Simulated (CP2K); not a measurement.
**SOF2 (thionyl fluoride) at PBE-QIDH/3-21G (ngrids 4)**

What is the energy change on altering one bond length of SOF2 (thionyl fluoride) at PBE-QIDH/3-21G (ngrids 4)? 

The calculation is run with CP2K 2026.2.

**Experimental background.**

Rotational spectroscopy of the gas gives, in the A-reduction, $A = 8614.8$ MHz, $B = 8356.95$ MHz and $C = 4952.94$ MHz, as compiled in a reference work [4]. These constants include vibrational averaging, which usually leaves them a few tenths of a percent below those of the static equilibrium structure. That difference far exceeds the last digits quoted, so a calculation without vibrational corrections should not be judged by them.

The molecule is pyramidal, with sulfur at the apex. Compiled bond lengths are $141.2$ pm for S–O [1] and $1.585 \pm 0.005$ Å for S–F [2]. The F–S–O angle is $106.8^\circ$ [1] and the F–S–F angle $92.8 \pm 1^\circ$ [2]. A rigid molecule built from these four values, with the most abundant isotopes, reproduces the three rotational constants to roughly $0.1\,\%$. This shows that the figures are mutually consistent, but not that they are independent.

The total dipole moment is $1.63$ D, also a compiled value [3]. By symmetry it lies in the mirror plane that contains the S–O bond.

The F 1s binding energy depends most on an outside calibration. Gas-phase photoelectron spectroscopy with Mg K$\alpha$ radiation puts it at $693.6$ eV, on a scale where F 1s of CHF$_3$ lies at $694.4$ eV [5]. Any revision of that reference moves the value equally. A Hartree–Fock orbital energy omits the relaxation around the core hole and so overestimates the binding energy.

Sources

[1] a printed reference work, on bond angles and electron pair repulsion in molecules
[2] a printed reference work, on bond lengths and angles of inorganic molecules
[3] a printed reference work, on dielectric and dipole properties of inorganic substances
[4] a printed reference work, on rotational and centrifugal distortion constants of asymmetric rotors
[5] a printed reference work, on fluorine core-level binding energies from photoelectron spectroscopy

The runs below aren't set against these values.

### 1 The molecule

The species is SOF2 (4 atoms), meant as a singlet with charge 0. As SMILES, `O=S(F)F`. The coordinates come from a PBE0-D4/def2-TZVP relaxation.

Bond lengths: O1–S2 1.419 Å, S2–F3 1.588 Å, S2–F4 1.588 Å. Angles: O1–S2–F3 106.5°, O1–S2–F4 106.4°, F3–S2–F4 93.0°.

### 2 A single-point energy at PBE-QIDH/3-21G (ngrids 4)

gas.inp

```
&FORCE_EVAL
  METHOD QUICKSTEP
  &DFT
    BASIS_SET_FILE_NAME ./3_21g.basis
    POTENTIAL_FILE_NAME POTENTIAL
    &QS
      METHOD GAPW
      EPS_DEFAULT 1.0E-10
    &END
    &MGRID
      CUTOFF 250
      REL_CUTOFF 40
      NGRIDS 4
    &END
    &POISSON
      PERIODIC NONE
      POISSON_SOLVER MULTIPOLE
    &END
    &SCF
      SCF_GUESS ATOMIC
      EPS_SCF 5.0E-07
      MAX_SCF 150
      ADDED_MOS 5
      &DIAGONALIZATION
        ALGORITHM STANDARD
      &END
      &MIXING
        METHOD DIRECT_P_MIXING
        ALPHA 0.4
      &END
    &END
    &XC
      &XC_FUNCTIONAL
        &GGA_X_PBE
          SCALE 0.306639
        &END
        &GGA_C_PBE
          SCALE 0.666667
        &END
      &END
      &HF
        FRACTION 0.693361
        &SCREENING
          EPS_SCHWARZ 1.0E-09
        &END
        &MEMORY
          MAX_MEMORY 1050
        &END
      &END
      &WF_CORRELATION
        &MP2
          METHOD DIRECT_CANONICAL
        &END
        SCALE_S 0.333333
        SCALE_T 0.333333
        MEMORY 900
      &END
    &END
    &PRINT
      &MOMENTS
        PERIODIC F
        REFERENCE COM
        MAX_MOMENT 1
      &END
      &MO ON
        ENERGIES T
        OCCUPATION_NUMBERS T
        NDIGITS 6
        &EACH
          QS_SCF 0
        &END
        ADD_LAST NUMERIC
      &END
      &HIRSHFELD OFF
      &END
    &END
  &END
  &SUBSYS
    &CELL
      ABC 9.1 8.2 9.3
      PERIODIC NONE
    &END
    &COORD
      SCALED T
      O    0.61301099   0.48619512   0.37737097
      S    0.49392308   0.42609756   0.46039247
      F    0.38698901   0.57614634   0.48685484
      F    0.54827473   0.42385366   0.62262903
    &END
    &KIND O
      BASIS_SET 3-21G
      POTENTIAL ALL
    &END
    &KIND S
      BASIS_SET 3-21G
      POTENTIAL ALL
    &END
    &KIND F
      BASIS_SET 3-21G
      POTENTIAL ALL
    &END
  &END
&END
&GLOBAL
  PROJECT_NAME gas
  RUN_TYPE ENERGY
  PRINT_LEVEL MEDIUM
&END
```

The run is started by

```console
$ OMP_NUM_THREADS=1 cp2k.psmp gas.inp > gas.out
```

The log of the run (excerpt; [...] marks lines left out):

```text
CP2K| version string:                                       CP2K version 2026.2
[...]
 GLOBAL| Method name                                                        CP2K
[...]
 GLOBAL| Run type                                                         ENERGY
[...]
 DFT| Spin restricted Kohn-Sham (RKS) calculation                            RKS
 DFT| Multiplicity                                                             1
[...]
 DFT| Charge                                                                   0
[...]
 FUNCTIONAL| GGA_X_PBE:
[...]
 FUNCTIONAL| GGA_C_PBE:
[...]
 QS| Method:                                                                GAPW
[...]
 QS| Density cutoff [a.u.]:                                                125.0
[...]
 QS| Relative density cutoff [a.u.]:                                        20.0
[...]
                             - Atoms:                                          4
[...]
                             - Spherical basis functions:                     40
[...]
 Number of electrons:                                                         42
[...]
     1 P_Mix/Diag. 0.40E+00    0.9     0.35098941      -669.4842172710 -6.69E+02
[...]
    16 DIIS/Diag.  0.54E-06    0.4     0.00000036      -668.6102339686 -3.18E-12
  *** SCF run converged in    16 steps ***
[...]
  Overlap energy of the core charge distribution:               0.00000183904108
  Self energy of the core charge distribution:               -453.98039172630496
  Core Hamiltonian energy:                                   -240.61448820950577
  Hartree energy:                                              69.05610473116805
  Exchange-correlation energy:                                 -6.28289567236579
  Hartree-Fock Exchange energy:                               -37.05561016089320
[...]
                     Mulliken Population Analysis
 #  Atom  Element  Kind  Atomic population                           Net charge
       1     O        1          8.724381                             -0.724381
       2     S        2         14.412130                              1.587870
       3     F        3          9.431530                             -0.431530
       4     F        3          9.431959                             -0.431959
 # Total charge                             42.000000                  0.000000
[...]
  Dipole moment [Debye]
    X= -0.1643833E+01 Y= -0.2050170E+01 Z= -0.1283001E+00  Total=      2.6309397
[...]
 ENERGY| Total FORCE_EVAL ( QS ) energy [hartree]           -668.783664833261810
[...]
```

It took 7.8 s on 1 thread of Arm Neoverse V1, shared host; peak memory 0.39 GiB.

### 3 The distorted shape at the same level

job.inp

```
&FORCE_EVAL
 METHOD QS
 &DFT
  BASIS_SET_FILE_NAME ./3_21g.basis
  POTENTIAL_FILE_NAME POTENTIAL
  &QS
   METHOD GAPW
   EPS_DEFAULT 1.0E-10
  &END QS
  &MGRID
   CUTOFF 250
   REL_CUTOFF 40
   NGRIDS 4
  &END MGRID
  &POISSON
   PERIODIC NONE
   POISSON_SOLVER MULTIPOLE
  &END POISSON
  &SCF
   SCF_GUESS ATOMIC
   EPS_SCF 5.0E-07
   MAX_SCF 150
   ADDED_MOS 5
   &DIAGONALIZATION
    ALGORITHM STANDARD
   &END DIAGONALIZATION
   &MIXING
    METHOD DIRECT_P_MIXING
    ALPHA 0.4
   &END MIXING
  &END SCF
  &XC
   &XC_FUNCTIONAL
    &GGA_X_PBE
     SCALE 0.306639
    &END GGA_X_PBE
    &GGA_C_PBE
     SCALE 0.666667
    &END GGA_C_PBE
   &END XC_FUNCTIONAL
   &HF
    FRACTION 0.693361
    &SCREENING
     EPS_SCHWARZ 1.0E-09
    &END SCREENING
    &MEMORY
     MAX_MEMORY 1050
    &END MEMORY
   &END HF
   &WF_CORRELATION
    &MP2
     METHOD DIRECT_CANONICAL
    &END MP2
    SCALE_S 0.333333
    SCALE_T 0.333333
    MEMORY 900
   &END WF_CORRELATION
  &END XC
  &PRINT
   &MOMENTS
    PERIODIC F
    REFERENCE COM
    MAX_MOMENT 1
   &END MOMENTS
   &MO ON
    ENERGIES T
    OCCUPATION_NUMBERS T
    NDIGITS 6
    &EACH
     QS_SCF 0
    &END EACH
    ADD_LAST NUMERIC
   &END MO
   &HIRSHFELD OFF
   &END HIRSHFELD
  &END PRINT
 &END DFT
 &SUBSYS
  &CELL
   ABC 9.1 8.3 10.8
   PERIODIC NONE
  &END CELL
  &COORD
   SCALED T
   O    0.61301099   0.48746988   0.32455144
   S    0.49392308   0.42809639   0.39604218
   F    0.38698901   0.57633735   0.41882921
   F    0.60262593   0.42366265   0.67544856
  &END COORD
  &KIND O
   BASIS_SET 3-21G
   POTENTIAL ALL
  &END KIND
  &KIND S
   BASIS_SET 3-21G
   POTENTIAL ALL
  &END KIND
  &KIND F
   BASIS_SET 3-21G
   POTENTIAL ALL
  &END KIND
 &END SUBSYS
&END FORCE_EVAL
&GLOBAL
 PROJECT_NAME job
 RUN_TYPE ENERGY
 PRINT_LEVEL MEDIUM
&END GLOBAL
```

The run is started by

```console
$ OMP_NUM_THREADS=1 cp2k.psmp -i job.inp -o job.out
```

The log of the run (excerpt; [...] marks lines left out):

```text
CP2K| version string:                                       CP2K version 2026.2
[...]
 GLOBAL| Method name                                                        CP2K
[...]
 GLOBAL| Run type                                                         ENERGY
[...]
 DFT| Spin restricted Kohn-Sham (RKS) calculation                            RKS
 DFT| Multiplicity                                                             1
[...]
 DFT| Charge                                                                   0
[...]
 FUNCTIONAL| GGA_X_PBE:
[...]
 FUNCTIONAL| GGA_C_PBE:
[...]
 QS| Method:                                                                GAPW
[...]
 QS| Density cutoff [a.u.]:                                                125.0
[...]
 QS| Relative density cutoff [a.u.]:                                        20.0
[...]
                             - Atoms:                                          4
[...]
                             - Spherical basis functions:                     40
[...]
 Number of electrons:                                                         42
[...]
     1 P_Mix/Diag. 0.40E+00    1.0     0.34616990      -668.9218152843 -6.69E+02
[...]
    59 DIIS/Diag.  0.35E-06    0.5     0.00000015      -668.4216786037 -6.82E-13
  *** SCF run converged in    59 steps ***
[...]
  Overlap energy of the core charge distribution:               0.00000182786938
  Self energy of the core charge distribution:               -453.98039172630496
  Core Hamiltonian energy:                                   -241.01600286517117
  Hartree energy:                                              69.34649013771187
  Exchange-correlation energy:                                 -6.22666749102198
  Hartree-Fock Exchange energy:                               -36.86043155610251
[...]
                     Mulliken Population Analysis
 #  Atom  Element  Kind  Atomic population                           Net charge
       1     O        1          8.586083                             -0.586083
       2     S        2         14.672542                              1.327458
       3     F        3          9.385920                             -0.385920
       4     F        3          9.355455                             -0.355455
 # Total charge                             42.000000                  0.000000
[...]
 ENERGY| Total FORCE_EVAL ( QS ) energy [hartree]           -668.655741481203677
[...]
```

Run time: 28 s. Hardware: 1 thread of Arm Neoverse V1, shared host; peak memory 0.43 GiB.

### 4 Results

At PBE-QIDH/3-21G (ngrids 4):

| quantity | value |
| --- | --- |
| first shape: total energy | -668.78366 Eh |
| first shape: dipole moment (SCF part) | 2.63 D |
| first shape: HOMO energy (SCF part's orbitals) | -11.62 eV |
| first shape: LUMO energy (SCF part's orbitals) | 1.40 eV |
| first shape: HOMO–LUMO gap (SCF part's orbitals) | 13.02 eV |
| distorted shape: total energy | -668.65574 Eh |
| distorted shape: dipole moment (SCF part) | 5.29 D |
| distorted shape: HOMO energy (SCF part's orbitals) | -8.61 eV |
| distorted shape: LUMO energy (SCF part's orbitals) | -4.54 eV |
| distorted shape: HOMO–LUMO gap (SCF part's orbitals) | 4.07 eV |
| energy change with the S2–F4 bond stretched from 1.588 to 3.176 Å | 3.481 eV |

In words: With the S2–F4 bond stretched from 1.588 to 3.176 Å the energy rises by 3.48 eV (336 kJ/mol). The first shape isn't relaxed at this level, so the change isn't measured from a minimum. A restricted reference can't describe the breaking bond well at this length.
